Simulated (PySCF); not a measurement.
# Na₂: excited-state relaxation, vibronic structure

Aim: compute the excited-state relaxation, vibronic structure of Na₂ (`[Na][Na]`).

Computed with PySCF 2.14.0 and routines of our own; the level stands in each step. Atoms count from 0.

**Experimental background.**

The values below are for gas-phase disodium and come from reference works.

The adiabatic ionisation energy from ZEKE spectroscopy is 39477.9 ± 1 cm⁻¹ [1]. First ionisation energies of 4.894 ± 0.003 eV [3] and 472 kJ/mol [2] agree with it within their precision. The ZEKE value connects the lowest vibrational levels of molecule and ion. Because the ion has the softer bond, it lies roughly 20 cm⁻¹ below the difference between the two potential minima. A vertical ionisation energy, computed at the neutral geometry, is a different quantity and comes out higher, since the bond lengthens markedly on ionisation.

The equilibrium bond length is 3.0789 Å from UV spectroscopy [6], and another compilation gives 3.08 Å [4]. An old compilation from 1935 has 3.07 Å, from band spectra [5]. These distances refer to the minimum of the potential curve and can be compared directly with an optimised geometry.

The harmonic stretching constant is given as 159.1 cm⁻¹ [4] and, in a 1950 compilation, as 159.23 cm⁻¹ [8]. Both compare with a computed harmonic frequency, not with the observed fundamental.

The spectroscopic dissociation energy from the ground vibrational level, D₀, is 5943 cm⁻¹ [7]. A calculated well depth should exceed it by the zero-point energy, about 80 cm⁻¹. A value of 0.731 eV [4] is lower than this D₀ by about 0.006 eV. The compiled 75 kJ/mol [2] is doubtful as a benchmark, being higher than even the well depth implied by the spectroscopic value.

The average ground-state polarizability is listed as 30 × 10⁻²⁴ cm³ [9]. This is an old value and too low; the usual one is near 40 × 10⁻²⁴ cm³.

Sources

[1] a printed reference work, on ZEKE spectroscopy and molecular ionization potentials
[2] a printed reference work, on bond dissociation and ionization energies of small molecules
[3] a printed reference work, on ionisation energies of gas-phase atoms and small molecules
[4] a printed reference work, on atomic polarizabilities and spectroscopic constants of diatomic molecules
[5] a printed reference work, on interatomic potentials and constants of diatomic molecules
[6] a printed reference work, on gas-phase molecular structures of inorganic molecules
[7] a printed reference work, on spectroscopic constants of ground-state diatomic molecules
[8] a printed reference work, on vibrational spectra and constants of diatomic molecules
[9] a printed reference work, on average electric dipole polarizabilities of molecules

This is context; the session makes no direct comparison.

## Step 1: The starting structure

2 atoms, charge 0, multiplicity 1; geometry from: GFN2-xTB.

## Step 2: Optimising the geometry at PBE0/def2-TZVP

What the job is given:

```
{"job": {"xc": "PBE0", "basis": "def2-TZVP", "grid": 1, "kind": "geom"}, "charge": 0, "multiplicity": 1}
Na     1.367533    -0.002630    -0.003156
Na    -1.364777     0.003898    -0.010993
```

Run with:

```sh
$ OMP_NUM_THREADS=1 python excited_run.py task.json out
```

This one command runs all jobs of the session in turn.

The program printed:

```text
step   0  E = -324.37283828  max force = 0.010711
step   1  E = -324.37548805  max force = 0.004469
step   2  E = -324.37567221  max force = 0.003806
step   3  E = -324.37619724  max force = 0.000461
step   4  E = -324.37620603  max force = 0.000059
optimisation converged
```

Wall time 3.3 s (1 thread of Arm Neoverse N1, shared host); peak memory 0.28 GiB.

Relaxation path:

| step | energy from step 0 (eV) | largest force component (eV/Å) |
| --- | --- | --- |
| 0 | 0.0000 | 0.5508 |
| 1 | -0.0721 | 0.2298 |
| 2 | -0.0771 | 0.1957 |
| 3 | -0.0914 | 0.0237 |
| 4 | -0.0916 | 0.0030 |

The bond:

| bond | before (Å) | after (Å) | change (Å) |
| --- | --- | --- | --- |
| Na0–Na1 | 2.732 | 3.099 | +0.367 |

The next job starts from the end point, and lists it.

| at the end point | value |
| --- | --- |
| point group (found at 0.08 Å tolerance) | Dinfh |
| rotational constants (GHz, main isotopes) | 4.577, 4.577 |
| dipole moment (D) | 0.00 |

## Step 3: Excited-state relaxation: TDA PBE0/def2-TZVP

What the job is given:

```
{"job": {"kind": "xopt", "state": "S1", "method": "TDA", "freq": true, "xc": "PBE0", "basis": "def2-TZVP", "grid": 1}, "charge": 0, "multiplicity": 1}
Na     1.550034    -0.004271    -0.002398
Na    -1.549189     0.004109    -0.012470
```

Level: TDA PBE0/def2-TZVP excited-state geometry optimisation, gas phase.

The program printed:

```text
final grid: 12224 points
cycle   1  E = -324.3743433900  dE = -2.483e-02  |g| = 1.099e-01  |ddm| = 9.572e-01
cycle   2  E = -324.3757208983  dE = -1.378e-03  |g| = 6.246e-02  |ddm| = 1.279e-01
cycle   3  E = -324.3762009727  dE = -4.801e-04  |g| = 5.085e-03  |ddm| = 3.424e-02
cycle   4  E = -324.3762058535  dE = -4.881e-06  |g| = 9.847e-04  |ddm| = 5.194e-03
cycle   5  E = -324.3762060189  dE = -1.654e-07  |g| = 1.501e-04  |ddm| = 1.718e-03
cycle   6  E = -324.3762060303  dE = -1.140e-08  |g| = 7.874e-06  |ddm| = 7.437e-04
cycle   7  E = -324.3762060305  dE = -1.799e-10  |g| = 9.837e-07  |ddm| = 1.078e-04
converged SCF energy = -324.3762060305

vertical S1 at the ground-state geometry: 2.2363 eV
step    E(state)/Eh    max force   excitation/eV  root
  0    -324.29388201   0.006456     2.2400      1
  1    -324.29540861   0.001843     2.1816      1
  2    -324.29544083   0.001652     2.1790      1
  3    -324.29557671   0.000107     2.1576      1
  4    -324.29557686   0.000009     2.1561      1
optimisation converged
vertical emission 2.1561 eV, adiabatic 2.1940 eV, Stokes shift 0.0801 eV, reorganisation 0.0422 (excited) and 0.0379 eV (ground)
in toluene: absorption 1.8359 eV (f = 0.7682, root 1), emission 1.6931 eV (f = 0.7980, root 1)
in acetonitrile: absorption 2.1029 eV (f = 0.7686, root 1), emission 1.4487 eV (f = 0.6042, root 1)
zero-point change -0.0010 eV, 0-0 energy 2.1931 eV
frequencies of the excited state (cm-1): 145
```

It took 27 s on 1 thread of Arm Neoverse N1, shared host; peak memory 0.31 GiB.

Key values:

| quantity | value |
| --- | --- |
| vertical absorption, S1 | 2.24 eV |
| adiabatic energy, S1 | 2.19 eV |
| vertical emission, S1 | 2.16 eV |
| Stokes shift, S1 | 0.08 eV |
| geometry moved (RMSD), S1 | 0.144 Å |

Bonds of the start that changed most:

| bond | start (Å) | end (Å) |
| --- | --- | --- |
| Na0–Na1 | 3.099 | 3.388 |

The fields below are evaluated on a grid from the run's orbitals.

Frontier orbitals at PBE0/def2-TZVP, with the share of their density that lies nearest to each atom:

| orbital | energy (eV) | lies on |
| --- | --- | --- |
| HOMO | -3.60 | Na0, Na1 about 50 % each |
| LUMO | -1.34 | Na0, Na1 about 50 % each |

ELF in a plane through or near 2 of the atoms.

Values, 10 rows by 14 columns:
```
0.00 0.00 0.02 0.08 0.20 0.37 0.46 0.47 0.42 0.31 0.13 0.04 0.01 0.00
0.00 0.01 0.18 0.45 0.63 0.86 0.93 0.94 0.91 0.79 0.56 0.32 0.07 0.00
0.00 0.06 0.34 0.17 0.11 0.49 0.96 0.98 0.81 0.25 0.13 0.29 0.24 0.02
0.01 0.20 0.07 0.03 0.09 0.04 0.52 0.93 0.12 0.07 0.07 0.03 0.22 0.07
0.03 0.27 0.03 0.41 0.85 0.53 0.10 0.64 0.08 0.82 0.78 0.06 0.06 0.13
0.03 0.26 0.03 0.57 0.69 0.72 0.07 0.57 0.16 0.74 0.86 0.10 0.05 0.14
0.02 0.25 0.03 0.13 0.62 0.13 0.24 0.79 0.05 0.47 0.43 0.03 0.11 0.10
0.01 0.12 0.20 0.04 0.03 0.11 0.85 0.98 0.41 0.05 0.03 0.08 0.29 0.04
0.00 0.04 0.32 0.33 0.29 0.72 0.96 0.98 0.90 0.48 0.29 0.37 0.18 0.01
0.00 0.00 0.06 0.24 0.49 0.71 0.78 0.79 0.75 0.63 0.37 0.14 0.02 0.00
```
The map spans 8.6 Å across and 5.2 Å up, centred on the molecule. Atoms in the plane (x, y in Å): Na0 (1.7, 0.0), Na1 (-1.7, 0.0).

On the surface of density 0.002 e/bohr³ the electrostatic potential runs, from the 1st to the 99th percentile, from -0.57 to 3.44 V.

## Step 4: Excited-state relaxation: UKS PBE0/def2-TZVP

What the job is given:

```
{"job": {"kind": "xopt", "state": "T1", "method": "UKS", "freq": true, "xc": "PBE0", "basis": "def2-TZVP", "grid": 1}, "charge": 0, "multiplicity": 1}
Na     1.550034    -0.004271    -0.002398
Na    -1.549189     0.004109    -0.012470
```

Method: UKS PBE0/def2-TZVP excited-state geometry optimisation, gas phase.

The program printed:

```text
final grid: 12224 points
cycle   1  E = -324.3743433900  dE = -2.483e-02  |g| = 1.099e-01  |ddm| = 9.572e-01
cycle   2  E = -324.3757208983  dE = -1.378e-03  |g| = 6.246e-02  |ddm| = 1.279e-01
cycle   3  E = -324.3762009727  dE = -4.801e-04  |g| = 5.085e-03  |ddm| = 3.424e-02
cycle   4  E = -324.3762058535  dE = -4.881e-06  |g| = 9.847e-04  |ddm| = 5.194e-03
cycle   5  E = -324.3762060189  dE = -1.654e-07  |g| = 1.501e-04  |ddm| = 1.718e-03
cycle   6  E = -324.3762060303  dE = -1.140e-08  |g| = 7.874e-06  |ddm| = 7.437e-04
cycle   7  E = -324.3762060305  dE = -1.799e-10  |g| = 9.837e-07  |ddm| = 1.078e-04
converged SCF energy = -324.3762060305

vertical T1 at the ground-state geometry: 0.9586 eV
step    E(state)/Eh    max force   <S^2>
  0    -324.34071209   0.011842    2.0001
  1    -324.34448893   0.008277    2.0001
  2    -324.34514480   0.007635    2.0001
  3    -324.34914061   0.003430    2.0001
  4    -324.35062362   0.001594    2.0001
  5    -324.35120388   0.000695    2.0001
  6    -324.35139374   0.000271    2.0001
  7    -324.35143750   0.000101    2.0001
  8    -324.35144550   0.000020    2.0001
optimisation converged
vertical emission 0.0631 eV, adiabatic 0.6738 eV, Stokes shift 0.8954 eV, reorganisation 0.2848 (excited) and 0.6106 eV (ground)
zero-point change -0.0079 eV, 0-0 energy 0.6659 eV
frequencies of the excited state (cm-1): 34
```

Wall time 16 s (1 thread of Arm Neoverse N1, shared host); peak memory 0.31 GiB.

From this job:

| quantity | value |
| --- | --- |
| vertical gap at the ground-state geometry, T1 | 0.96 eV |
| adiabatic energy, T1 | 0.67 eV |
| vertical gap at the relaxed geometry, T1 | 0.06 eV |
| difference of the two gaps, T1 | 0.90 eV |
| geometry moved (RMSD), T1 | 0.842 Å |

Bonds of the start that changed most:

| bond | start (Å) | end (Å) |
| --- | --- | --- |
| Na0–Na1 | 3.099 | 4.783 |

## Step 5: Excited-state relaxation: TDA PBE0/def2-TZVP

What the job is given:

```
{"job": {"kind": "xopt", "state": "T1", "method": "TDA", "xc": "PBE0", "basis": "def2-TZVP", "grid": 1}, "charge": 0, "multiplicity": 1}
Na     1.550034    -0.004271    -0.002398
Na    -1.549189     0.004109    -0.012470
```

With the program's defaults for keys left out, this is: TDA PBE0/def2-TZVP excited-state geometry optimisation, gas phase.

The program printed:

```text
final grid: 12224 points
cycle   1  E = -324.3743433900  dE = -2.483e-02  |g| = 1.099e-01  |ddm| = 9.572e-01
cycle   2  E = -324.3757208983  dE = -1.378e-03  |g| = 6.246e-02  |ddm| = 1.279e-01
cycle   3  E = -324.3762009727  dE = -4.801e-04  |g| = 5.085e-03  |ddm| = 3.424e-02
cycle   4  E = -324.3762058535  dE = -4.881e-06  |g| = 9.847e-04  |ddm| = 5.194e-03
cycle   5  E = -324.3762060189  dE = -1.654e-07  |g| = 1.501e-04  |ddm| = 1.718e-03
cycle   6  E = -324.3762060303  dE = -1.140e-08  |g| = 7.874e-06  |ddm| = 7.437e-04
cycle   7  E = -324.3762060305  dE = -1.799e-10  |g| = 9.837e-07  |ddm| = 1.078e-04
converged SCF energy = -324.3762060305

vertical T1 at the ground-state geometry: 0.8982 eV
step    E(state)/Eh    max force   excitation/eV  root
  0    -324.34292966   0.011838     0.9054      1
  1    -324.34681720   0.008084     0.7813      1
optimisation not converged (near crossing with ground state)
```

Wall time 3.8 s (1 thread of Arm Neoverse N1, shared host); peak memory 0.32 GiB.

Why it failed: The excited state lay within 0.8 eV of the ground state, the driver's bar for a possible crossing, so it stopped. The remedy is to use a multireference or spin-flip method there. Numbers from the part that failed are no properties of the molecule.

## Step 6: Vibronic structure: TDA PBE0/def2-TZVP

What the job is given:

```
{"job": {"kind": "vib", "tda": true, "freq": true, "xc": "PBE0", "basis": "def2-TZVP", "grid": 1}, "charge": 0, "multiplicity": 1}
Na     1.550034    -0.004271    -0.002398
Na    -1.549189     0.004109    -0.012470
```

Method: TDA PBE0/def2-TZVP vertical-gradient vibronic structure (displaced harmonic oscillators, Condon), gas phase.

The program printed:

```text
final grid: 12224 points
cycle   1  E = -324.3743433900  dE = -2.483e-02  |g| = 1.099e-01  |ddm| = 9.572e-01
cycle   2  E = -324.3757208983  dE = -1.378e-03  |g| = 6.246e-02  |ddm| = 1.279e-01
cycle   3  E = -324.3762009727  dE = -4.801e-04  |g| = 5.085e-03  |ddm| = 3.424e-02
cycle   4  E = -324.3762058535  dE = -4.881e-06  |g| = 9.847e-04  |ddm| = 5.194e-03
cycle   5  E = -324.3762060189  dE = -1.654e-07  |g| = 1.501e-04  |ddm| = 1.718e-03
cycle   6  E = -324.3762060303  dE = -1.140e-08  |g| = 7.874e-06  |ddm| = 7.437e-04
cycle   7  E = -324.3762060305  dE = -1.799e-10  |g| = 9.837e-07  |ddm| = 1.078e-04
converged SCF energy = -324.3762060305

Singlet excitations (eV, f): 2.236 (0.9711)  2.760 (0.8065)  2.760 (0.8065)  3.007 (0.0000)  3.218 (0.0000)  3.218 (0.0000)

State S1  2.2362 eV  f = 0.97107  H->L 0.96
  relaxed dipole 0.000 D, largest gradient of the excitation energy 0.0061 Eh/bohr
  mode    cm-1        S   lambda/meV  Raman
    1    160.7    2.2473      44.8   1.000
  reorganisation energy 0.0448 eV, total S 2.247, 0-0 2.1915 eV
  absorption maximum 2.233 eV, width 0.118 eV

State S2  2.7596 eV  f = 0.80650  H->L+2 0.98
  relaxed dipole 0.000 D, largest gradient of the excitation energy 0.0053 Eh/bohr
  mode    cm-1        S   lambda/meV  Raman
    1    160.7    1.6860      33.6   1.000
  reorganisation energy 0.0336 eV, total S 1.686, 0-0 2.7261 eV
  absorption maximum 2.756 eV, width 0.102 eV

State S3  2.7596 eV  f = 0.80650  H->L+1 0.98
  relaxed dipole 0.000 D, largest gradient of the excitation energy 0.0053 Eh/bohr
  mode    cm-1        S   lambda/meV  Raman
    1    160.7    1.6860      33.6   1.000
  reorganisation energy 0.0336 eV, total S 1.686, 0-0 2.7261 eV
  absorption maximum 2.756 eV, width 0.102 eV

State T1  0.8982 eV  f = 0.00000  H->L 0.99
  relaxed dipole 0.000 D, largest gradient of the excitation energy 0.0115 Eh/bohr
  mode    cm-1        S   lambda/meV  Raman
    1    160.7    8.0797     161.0   1.000
  reorganisation energy 0.1610 eV, total S 8.080, 0-0 0.7373 eV
```

Run time: 3.4 s. Hardware: 1 thread of Arm Neoverse N1, shared host; peak memory 0.32 GiB.

## Step 7: Summary of results

| quantity | value |
| --- | --- |
| point group | Dinfh |
| rotational constants (main isotopes) | 4.58, 4.58 GHz |
| vertical absorption, S1 (step 3, TDA PBE0/def2-TZVP) | 2.24 eV |
| adiabatic energy, S1 (step 3, TDA PBE0/def2-TZVP) | 2.19 eV |
| vertical emission, S1 (step 3, TDA PBE0/def2-TZVP) | 2.16 eV |
| Stokes shift, S1 (step 3, TDA PBE0/def2-TZVP) | 0.08 eV |
| surface potential, 1st and 99th percentile | -0.57 V and 3.44 V |
| vertical gap at the ground-state geometry, T1 (step 4, UKS PBE0/def2-TZVP) | 0.96 eV |
| adiabatic energy, T1 (step 4, UKS PBE0/def2-TZVP) | 0.67 eV |
| vertical gap at the relaxed geometry, T1 (step 4, UKS PBE0/def2-TZVP) | 0.06 eV |
| difference of the two gaps, T1 (step 4, UKS PBE0/def2-TZVP) | 0.90 eV |
| S1: vertical, reorganisation, 0-0, total S (step 6, TDA PBE0/def2-TZVP, modes from PBE0/def2-TZVP) | 2.24, 0.04, 2.19 eV; 2.2 |
| S2: vertical, reorganisation, 0-0, total S (step 6, TDA PBE0/def2-TZVP, modes from PBE0/def2-TZVP) | 2.76, 0.03, 2.73 eV; 1.7 |
| S3: vertical, reorganisation, 0-0, total S (step 6, TDA PBE0/def2-TZVP, modes from PBE0/def2-TZVP) | 2.76, 0.03, 2.73 eV; 1.7 |
| runs | 1 failed, 0 ended on unsound input |

**Reading.** The optimisation took 4 steps and gained 0.092 eV; among the close pairs (by a distance rule), Na0–Na1 changed most, from 2.732 to 3.099 Å. In step 3 (excited-state relaxation), among the bonds Na0–Na1 changes most, from 3.099 to 3.388 Å. In steps 4, 6 the harmonic model is doubtful. In step 4 the gap at the relaxed geometry is under 0.8 eV, where a single closed-shell reference fails, so that gap and differences built on it are unreliable. In step 4 (excited-state relaxation), among the bonds Na0–Na1 changes most, from 3.099 to 4.783 Å. Some states lie very close; unless symmetry makes them partners, their order is unsure. The vibronic model keeps the ground-state modes and shifts them along the gradient alone, so it can miss much of the relaxation that a full optimisation finds. ΔSCF (UKS) and response values aren't on one footing and may follow different states, so their differences aren't method errors alone, and singlets and triplets from the two don't rank.
